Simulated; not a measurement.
# HO+ (triplet): geometry and frequencies at several levels

Wanted for HO+ (triplet): geometry and frequencies at several levels. Charge +1. Spin multiplicity 3.

Method: the levels named in each step.

## (1) The starting structure

Bond lengths: O1–H2 1.032 Å.

Structure file:

```xyz
2

O     0.0000    0.0000    0.0087
H     0.0000    0.0000    1.0409
```

## (2) Frequencies, PBE0-D4/def2-TZVPP

The input, input.yaml:

```yaml
crystal:
  periodic: [false, false, false]
  atoms:
    - { symbol: O, position_ang: [0.0, 0.0, 0.00871052] }
    - { symbol: H, position_ang: [0.0, 0.0, 1.04091948] }
magnetization:
  spin_polarized: true
  initial_magnetization: 2
total_charge: 1
basis:
  gaussian: { orbitals: def2-TZVPP }
hamiltonian:
  xc: pbe0
  dispersion: d4
phonons: {}
```

Launch:

```console
> dft run input.yaml --threads 1 --pin off --max-ram 2560MiB --backend cpu --events-out ev --progress --plain --runs-dir out
```

Further steps of the session: Relaxation, PBE-D4/def2-TZVPP; Frequencies, PBE-D4/def2-TZVPP; Relaxation, r2SCAN-D4/def2-TZVPP; Frequencies, r2SCAN-D4/def2-TZVPP; Relaxation, B3LYP-D4/def2-TZVPP; Frequencies, B3LYP-D4/def2-TZVPP; Relaxation, B2PLYP/def2-TZVPP; Frequencies, B2PLYP/def2-TZVPP.

**Question.** What will these runs give? Wanted: O1–H2 at B2PLYP/def2-TZVPP; frequencies at B2PLYP/def2-TZVPP.

**Answer**, as computed:

```
                        quantity      value
      O1–H2 at B2PLYP/def2-TZVPP    1.030 Å
frequencies at B2PLYP/def2-TZVPP  3111 cm⁻¹
```

What this shows: The O–H distance spreads over 0.017 Å, from B2PLYP/def2-TZVPP (shortest) to PBE-D4/def2-TZVPP. The geometry at B2PLYP/def2-TZVPP gives a rotational constant B of 16.75 cm⁻¹ for the commonest isotopes; measured is 16.781 cm⁻¹ (a printed reference work, data compilation), a miss of -0.2 %. The misses by level: PBE-D4/def2-TZVPP -3.5 % (1.2 s); r2SCAN-D4/def2-TZVPP -1.1 % (2 s); B3LYP-D4/def2-TZVPP -1.6 % (1.1 s); B2PLYP/def2-TZVPP -0.2 % (2.7 s). No mode is imaginary, so the geometry is a minimum.

**Sources of the measured values.**

A printed reference work, data compilation reports, for the gas of HO+: rotational constant 16.781 cm⁻¹.

Time and hardware: 9 timed runs behind this (inputs of 2 atoms) took 1.1 to 8.7 s of wall time each (median 2 s), on one thread of Intel Xeon 6975P-C (Granite Rapids). For example: B3LYP-D4/def2-TZVPP relaxation, 1.1 s; PBE-D4/def2-TZVPP vibrational analysis, 1.7 s; PBE0-D4/def2-TZVPP vibrational analysis, 2 s; B3LYP-D4/def2-TZVPP vibrational analysis, 2.3 s; B2PLYP/def2-TZVPP relaxation, 2.7 s; B2PLYP/def2-TZVPP vibrational analysis, 8.7 s. The times give a sense of scale, and aren't a controlled comparison. The hosts were shared, so the times are rough. The program was a development build.
